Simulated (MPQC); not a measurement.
# One shape, several levels: ClF (chlorine monofluoride)

Wanted: a comparison of 4 runs (HF/STO-3G, HF/cc-pVDZ, PBE0/def2-SVP, USVWN2/def2-SV(P)) of ClF (chlorine monofluoride). 

The results are computed with MPQC 2.3.1.

3 further runs of the same task are left out: 1 that didn't finish, 2 set aside as unsound or not needed.

**What is known from experiment.**

These values for the free ClF molecule come from reference works and suit a general check of a calculation better than a fine test.

The equilibrium Cl–F distance is given as $1.63$ Å [4], and a second compilation has $1.6281$ Å [5]. The two agree on rounding, and the equilibrium distance can be set directly beside a computed energy minimum.

For the bond dissociation energy, the compiled values are $61.0$ kcal/mol at 298 K [1], $60.5$ kcal/mol [2] and $60.3$ kcal/mol [3], a span of $0.7$ kcal/mol. A static bond energy computed without spin-orbit coupling lies above the 0 K dissociation energy by roughly 2 kcal/mol, about half of it zero-point energy and half the spin-orbit lowering of the free atoms, while the 298 K enthalpy is itself roughly 1 kcal/mol above the 0 K value.

The formation enthalpies agree less well. At 298 K one compilation gives $-13.5$ kcal/mol [10] and another $-50.3$ kJ/mol [11], or about $-12$ kcal/mol; an old value for 0 K is $-12.12 \pm 0.6$ kcal/mol [9]. The quantity hardly changes between these temperatures, so all three can be compared. Taken with the well-known enthalpies of the free atoms, the 298 K bond energy implies about $-13$ kcal/mol, which favours the more negative figure; the other two are doubtful.

The dipole moment is $0.88$ D [4] or $0.89$ D [6], which tests the magnitude of a computed dipole to about a hundredth of a debye.

The quadrupole coupling constant $eqQ$ of $^{35}$Cl is $-146.0$ MHz [8], and the same magnitude appears unsigned in another compilation [7]. A computed field gradient at chlorine must first be converted with a nuclear quadrupole moment, whose adopted value affects the comparison.

Sources

[1] a printed reference work, on bond dissociation energies of gaseous molecules
[2] a printed reference work, on bond properties of heteronuclear diatomic molecules
[3] a printed reference work, on bond lengths and energies of heteronuclear diatomics
[4] a printed reference work, on bond lengths and dipole moments of small molecules
[5] a printed reference work, on bond force constants and lengths of diatomic molecules
[6] a printed reference work, on preparation and properties of halogen fluorides
[7] a printed reference work, on nuclear quadrupole coupling in diatomic halides
[8] a printed reference work, on nuclear quadrupole coupling constants in molecules
[9] a printed reference work, on enthalpies of formation of small gas molecules
[10] a printed reference work, on thermodynamic properties of gaseous interhalogen compounds
[11] a printed reference work, on standard thermodynamic properties of inorganic substances

This is context; the session makes no direct comparison.

### 1 The molecule

The species is ClF (2 atoms), meant as a singlet with charge 0. SMILES: `FCl`. Geometry: relaxed at GFN2-xTB.

Bond lengths: F1–Cl2 1.682 Å.

### 2 Energy and gradient at HF/STO-3G (run 1)

mol.in reads:

```
molecule<Molecule>: (
  symmetry = c1
  unit = angstrom
  { atoms geometry } = {
    F  [ 0.000000       0.000000       0.000000 ]
    Cl [ 0.000000       0.000000       1.682250 ]
  }
)
basis<GaussianBasisSet>: (
  name = "STO-3G"
  molecule = $:molecule
  basisdir = "."
  puream = yes
)
mpqc: (
  checkpoint = no
  savestate = no
  restart = no
  do_energy = yes
  do_gradient = yes
  optimize = no
  mole<CLHF>: (
    molecule = $:molecule
    basis = $:basis
    total_charge = 0
    memory = 1000000000
    print_evals = yes
    print_npa = yes
    maxiter = 120
    value_accuracy = 1e-08
    guess_wavefunction<CLHF>: (
      molecule = $:molecule
      total_charge = 0
      memory = 1000000000
      value_accuracy = 1e-3
      basis<GaussianBasisSet>: (
        name = "STO-3G"
        molecule = $:molecule
      )
    )
  )
)
```

The basis set STO-3G is read from a file made from the Basis Set Exchange's data (not shown).

Command:

```bash
$ mpqc -o mol.out mol.in
```

Standard output:

```text
MPQC: Massively Parallel Quantum Chemistry
[...]
  LUMO is    14   A =   0.227416
  total scf energy = -552.5323079709
[...]
Value of the MolecularEnergy: -552.5323079709
  Gradient of the MolecularEnergy:
      1   -0.0000000000
      2   -0.0000000000
      3   -0.0036921215
      4    0.0000000000
      5    0.0000000000
      6    0.0036921215
  Function Parameters:
    value_accuracy    = 1.123164e-10 (1.000000e-08) (computed)
    gradient_accuracy = 1.123164e-08 (1.000000e-06) (computed)
    hessian_accuracy  = 0.000000e+00 (1.000000e-04)
[...]
      symmetry = c1
[...]
```

Wall time 0.1 s (1 thread of Arm Neoverse V2, shared host).

### 3 Energy and forces at HF/cc-pVDZ (run 2)

run.in reads:

```
% ClF
molecule<Molecule>: (
   symmetry = c1
   unit = bohr
   { atoms geometry } = {
      F  [ 0.00000000     0.00000000     0.00000000 ]
      Cl [ 0.00000000     0.00000000     3.17899177 ]
   }
)
basis<GaussianBasisSet>: (
   name = "cc-pVDZ"
   molecule = $:molecule
   basisdir = "."
   puream = yes
)
mpqc: (
   checkpoint = no
   savestate = no
   restart = no
   do_energy = yes
   do_gradient = yes
   optimize = no
   mole<CLHF>: (
      molecule = $:molecule
      basis = $:basis
      total_charge = 0
      memory = 1000000000
      print_evals = yes
      print_npa = yes
      maxiter = 120
      value_accuracy = 1e-08
      guess_wavefunction<ExtendedHuckelWfn>: (
         molecule = $:molecule
         total_charge = 0
         multiplicity = 1
         basis<GaussianBasisSet>: (
            name = "STO-3G"
            molecule = $:molecule
         )
      )
   )
)
```

The basis set cc-pVDZ is read from a file made from the Basis Set Exchange's data (not shown).

Command:

```bash
$ mpqc run.in > run.out
```

Standard output:

```text
MPQC: Massively Parallel Quantum Chemistry
[...]
  CLSCF::init: total charge = 0
[...]
  nbasis = 32
[...]
  iter     1 energy = -543.9684831901 delta = 3.51433e-01
[...]
  LUMO is    14   A =   0.051429
  total scf energy = -558.8424936817
[...]
Value of the MolecularEnergy: -558.8424936817
  Gradient of the MolecularEnergy:
      1    0.0000000000
      2   -0.0000000000
      3   -0.0324432795
      4   -0.0000000000
      5    0.0000000000
      6    0.0324432795
  Function Parameters:
    value_accuracy    = 4.553649e-09 (1.000000e-08) (computed)
    gradient_accuracy = 4.553649e-07 (1.000000e-06) (computed)
    hessian_accuracy  = 0.000000e+00 (1.000000e-04)
[...]
      symmetry = c1
[...]
```

It took 1.2 s on 1 thread of Arm Neoverse V2, shared host.

Run 3 isn't shown in full; the table further down has it.

### 4 Energy and forces at USVWN2/def2-SV(P) (run 4)

input.in reads:

```
% ClF
molecule<Molecule>: (
    symmetry = c1
    unit = bohr
    { atoms geometry } = {
        F  [ 0.00000000   0.00000000   0.00000000 ]
        Cl [ 0.00000000   0.00000000   3.17899177 ]
    }
)
basis<GaussianBasisSet>: (
    name = "def2-SV(P)"
    molecule = $:molecule
    basisdir = "."
    puream = yes
)
mpqc: (
    checkpoint = no
    savestate = no
    restart = no
    do_energy = yes
    do_gradient = yes
    optimize = no
    mole<UKS>: (
        molecule = $:molecule
        basis = $:basis
        total_charge = 0
        multiplicity = 1
        memory = 1000000000
        print_evals = yes
        print_npa = yes
        maxiter = 69
        extrap<DIIS>: (
            n = 8
            start = 1
        )
        functional<StdDenFunctional>: ( name = "SVWN2" )
        integrator<RadialAngularIntegrator>: ( grid = medium )
        guess_wavefunction<UHF>: (
            molecule = $:molecule
            total_charge = 0
            multiplicity = 1
            memory = 1000000000
            value_accuracy = 1e-3
            basis<GaussianBasisSet>: (
                name = "STO-3G"
                molecule = $:molecule
            )
        )
    )
)
```

The basis set def2-SV(P) is read from a file made from the Basis Set Exchange's data (not shown).

Command:

```bash
$ mpqc input.in > input.out
```

Standard output:

```text
MPQC: Massively Parallel Quantum Chemistry
[...]
  Integrated electron density error = 0.000267252420
  iter     1 energy = -557.2972611590 delta = 2.82674e-01
  Integrated electron density error = 0.002008576934
  iter     2 energy = -557.5300743227 delta = 4.85345e-02
[...]
  Integrated electron density error = -0.000010930230
  iter    19 energy = -557.6061032243 delta = 8.74383e-08
  Integrated electron density error = -0.000010930228
  iter    20 energy = -557.6061032243 delta = 6.96423e-08
  Integrated electron density error = -0.000010930230
  iter    21 energy = -557.6061032229 delta = 2.24529e-08
[...]
  <S^2>      = -0.000000
  total scf energy = -557.6061032229
[...]
  Integrated electron density error = -0.000010930343
  Total Gradient:
[...]
Value of the MolecularEnergy: -557.6061032229
  Gradient of the MolecularEnergy:
      1   -0.0000000000
      2   -0.0000000000
      3   -0.0192491773
      4    0.0000000000
      5    0.0000000000
      6    0.0192491773
  Unrestricted Kohn-Sham (UKS) Parameters:
    Function Parameters:
      value_accuracy    = 5.819928e-09 (1.000000e-08) (computed)
      gradient_accuracy = 5.819928e-07 (1.000000e-06) (computed)
      hessian_accuracy  = 0.000000e+00 (1.000000e-04)
[...]
        symmetry = c1
[...]
        nbasis = 32
[...]
      nalpha = 13
      nbeta = 13
[...]
```

Wall time 0.86 s (1 thread of Arm Neoverse V2, shared host).

### 5 The series

```tsv
run	level	starting guess	integration grid	energy (Eh)	HOMO energy (eV)	LUMO energy (eV)	HOMO–LUMO gap (eV)	wall time
1	HF/STO-3G	STO-3G	–	-552.532308	-11.34	6.19	17.53	0.1 s
2	HF/cc-pVDZ	huckel STO-3G	–	-558.842494	-13.54	1.40	14.94	1.2 s
3	PBE0/def2-SVP	STO-3G	xfine	-559.475394	-9.37	-3.23	6.15	2.6 s
4	USVWN2/def2-SV(P)	STO-3G	medium	-557.606103	–	–	–	0.86 s
```

### 6 Summary of results

```
                       quantity          value
            run 4: total energy  -557.60610 Eh
run 4: largest force on an atom     0.990 eV/Å
```

**Reading.** Over runs 1, 2, 3 the HOMO–LUMO gap runs from 6.15 eV (PBE0/def2-SVP) to 17.53 eV (HF/STO-3G). The two ends differ in method and basis. Totals of different functionals can't be ranked against each other. In run 1 the basis is minimal, so the values are rough. All runs together took 4.8 s, the longest 2.6 s.
